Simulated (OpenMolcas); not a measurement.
**SiF4 (silicon tetrafluoride) at BMK/ANO-L-VDZ**

What is the vertical singlet–triplet gap of SiF4 (silicon tetrafluoride) at BMK/ANO-L-VDZ? 

The results are computed with OpenMolcas 26.06.

**Experimental background.**

The values below come from reference works and describe gaseous, tetrahedral SiF₄. The standard enthalpy of formation from the elements is −1615.0 ± 0.8 kJ/mol [1], and a second compilation gives −1614.95 ± 0.85 kJ/mol at 298.15 K [3], which is the same figure before rounding. An older value of −370 kcal/mol at 298.15 K [2] is less negative by some 16 kcal/mol, far outside those uncertainties, and is best set aside. For the Si–F bond length, 155.5 pm [7] stands beside an average of 1.561 ± 0.003 Å [8]. The usual value is close to 1.55 Å, which favours the shorter length and makes the longer one doubtful at the level of its stated uncertainty. The symmetric stretch ν₁ (A₁) is put at 800.8 cm⁻¹ [5] and 800 cm⁻¹ [6], and the antisymmetric stretch ν₃ (F₂) at 1029.6 [5], 1031 [4] and 1031.8 cm⁻¹ [6]. Of the bends, ν₂ (E) is given as 264.2 [5] and 268 cm⁻¹ [6], and ν₄ (F₂) as 388.7 [5], 389.4 [6] and 391 cm⁻¹ [4]. The widest disagreement among these frequencies is thus the 4 cm⁻¹ in ν₂, a mode that is forbidden in the infrared.

Photoelectron spectroscopy of the gas gives a Si 2p binding energy of 111.5 eV [9]. In soft X-ray absorption, Rydberg series converge to limits at 110.8 and 111.4 eV [11]; their separation of 0.6 eV matches the familiar spin–orbit splitting of Si 2p, so that they probably mark the 2p₃/₂ and 2p₁/₂ thresholds. Whether the photoelectron value is read as the 2p₃/₂ line or as the statistically weighted mean of the doublet, it lies about half an electronvolt or more above the corresponding energy from the series limits. It is the better guide to the absolute energy, because a series limit depends on the assignment and extrapolation of the series, whereas the splitting is less affected. The average dipole polarizability of the ground state is 5.45 × 10⁻²⁴ cm³ [10]. This is well above the purely electronic polarizability, roughly 3.3 × 10⁻²⁴ cm³, and the excess probably reflects the vibrational contribution of the strongly polar F₂ modes. A calculation with fixed nuclei omits that contribution and would fall far below the tabulated value.

Sources

[1] a printed reference work, on standard thermodynamic data of inorganic substances
[2] a printed reference work, on heats and free energies of formation of inorganic compounds
[3] a printed reference work, on standard thermochemical values of elements and compounds
[4] a printed reference work, on vibrational frequencies and rotational constants of small molecules
[5] a printed reference work, on vibrational frequencies of tetrahedral halogeno compounds
[6] a printed reference work, on vibrational frequencies of small polyatomic molecules
[7] a printed reference work, on bonding and geometry of period 3 fluorides
[8] a printed reference work, on bond lengths and angles of inorganic molecules
[9] a printed reference work, on core-level binding energies from photoelectron spectroscopy
[10] a printed reference work, on average electric dipole polarizabilities of molecules
[11] a printed reference work, on synchrotron absorption and photoionization spectroscopy of molecules

This is context; the session makes no direct comparison.

## Step 1: The structure to begin with

The species is SiF4 (5 atoms), meant as a singlet with charge 0. As SMILES, `F[Si](F)(F)F`. The coordinates come from a GFN2-xTB relaxation.

Bond lengths: F1–Si2 1.566 Å, Si2–F3 1.566 Å, Si2–F4 1.566 Å, Si2–F5 1.566 Å. Angles: F1–Si2–F3 109.3°, F1–Si2–F4 109.5°, F1–Si2–F5 109.6°, F3–Si2–F4 109.5°, F3–Si2–F5 109.6°, F4–Si2–F5 109.3°.

## Step 2: The energy at BMK/ANO-L-VDZ

job.input reads:

```
&GATEWAY
  Coord
  5
  bohr
  F      0.26796316    -1.49772134     2.53771321
  Si     0.00056692     0.00011338    -0.00024566
  F     -1.98447699     2.16675997     0.34867337
  F     -0.90139936    -1.83339339    -2.14151323
  F      2.61734627     1.16422247    -0.74462768
  Basis = ANO-L-VDZ
  Group = NoSym

&SEWARD

&SCF
  KSDFT = 2
  1.0 HYB_MGGA_X_BMK
  1.0 GGA_C_BMK
  PrOrbitals = 1 1
```

Started as:

```
$ export MOLCAS_MEM=1860
$ pymolcas job.input > job.log
```

The log of the run:

```text
--- Start Module: gateway ---
[...]
--- Stop Module: gateway /rc=_RC_ALL_IS_WELL_ ---
--- Start Module: seward ---
[...]
      Basis functions           49
--- Stop Module: seward /rc=_RC_ALL_IS_WELL_ ---
[...]
--- Start Module: scf ---
[...]
       Convergence after   9 Iterations
[...]
::    Total KS-DFT energy                            -688.8330971187
[...]
      Total spin, S                                     0.0000000000
[...]
      Total electronic charge=   50.000000
      Total            charge=   -0.000000
[...]
      Dipole Moment (debye):
      Origin of the operator (angstrom)=    0.0000    0.0000   -0.0000
                   X=  4.3959E-03               Y=  1.0566E-03               Z= -1.7936E-03           Total=  4.8639E-03
      Quadrupole Moment (debye*angstrom):
[...]
--- Stop Module: scf /rc=_RC_ALL_IS_WELL_ ---
[...]
```

Run time: 5.1 s. Hardware: 1 thread of Arm Neoverse V1, shared host; peak memory 0.38 GiB.

## Step 3: The triplet at the same level

job.inp reads:

```
* F4Si Kohn-Sham DFT
>>> EXPORT MOLCAS_PRINT=2
&GATEWAY
Coord
5
bohr
F      0.26796316    -1.49772134     2.53771321
Si     0.00056692     0.00011338    -0.00024566
F     -1.98447699     2.16675997     0.34867337
F     -0.90139936    -1.83339339    -2.14151323
F      2.61734627     1.16422247    -0.74462768
Basis=ANO-L-VDZ
Group=NoSym
&SEWARD
&SCF
UHF
Spin=3
KSDFT=2
1.0 HYB_MGGA_X_BMK
1.0 GGA_C_BMK
PrOrbitals=1 1
```

Started as:

```
$ export MOLCAS_MEM=1860
$ pymolcas job.inp > job.log
```

The log of the run:

```text
--- Start Module: gateway ---
[...]
--- Stop Module: gateway /rc=_RC_ALL_IS_WELL_ ---
--- Start Module: seward ---
[...]
      Basis functions           49
--- Stop Module: seward /rc=_RC_ALL_IS_WELL_ ---
[...]
--- Start Module: scf ---
[...]
       Convergence after 187 Iterations
[...]
::    Total KS-DFT energy                            -688.4292566356
[...]
      Total spin, S                                     1.0026116556
[...]
      Total electronic charge=   50.000000
      Total            charge=   -0.000000
[...]
      Dipole Moment (debye):
      Origin of the operator (angstrom)=    0.0000    0.0000   -0.0000
                   X= -3.4335E-01               Y=  3.0175E-01               Z=  8.5739E-01           Total=  9.7162E-01
      Quadrupole Moment (debye*angstrom):
[...]
--- Stop Module: scf /rc=_RC_ALL_IS_WELL_ ---
[...]
```

It took 82 s on 1 thread of Arm Neoverse V1, shared host; peak memory 0.38 GiB.

## Step 4: Summary of results

At BMK/ANO-L-VDZ:

```
                                        quantity          value
                           singlet: total energy  -688.83310 Eh
                          singlet: dipole moment         0.00 D
                            singlet: HOMO energy      -14.98 eV
                            singlet: LUMO energy       -0.37 eV
                          singlet: HOMO–LUMO gap       14.61 eV
                           triplet: total energy  -688.42926 Eh
                          triplet: dipole moment         0.97 D
     triplet: HOMO energy (highest over α and β)       -4.16 eV
                                   triplet: ⟨S²⟩          2.008
vertical energy of the triplet above the singlet      10.989 eV
```

**Reading.** This program's gradients are faulty for this kind of reference, so any forces in the log (triplet) can't be trusted; the energy can. At this shape the triplet lies 10.99 eV (253 kcal/mol) above the singlet. Mulliken charges (singlet) run from -0.48 on F1 to +1.91 on Si2; they depend strongly on the basis. Mulliken charges (triplet) run from -0.41 on F4 to +1.05 on Si2; they depend strongly on the basis.
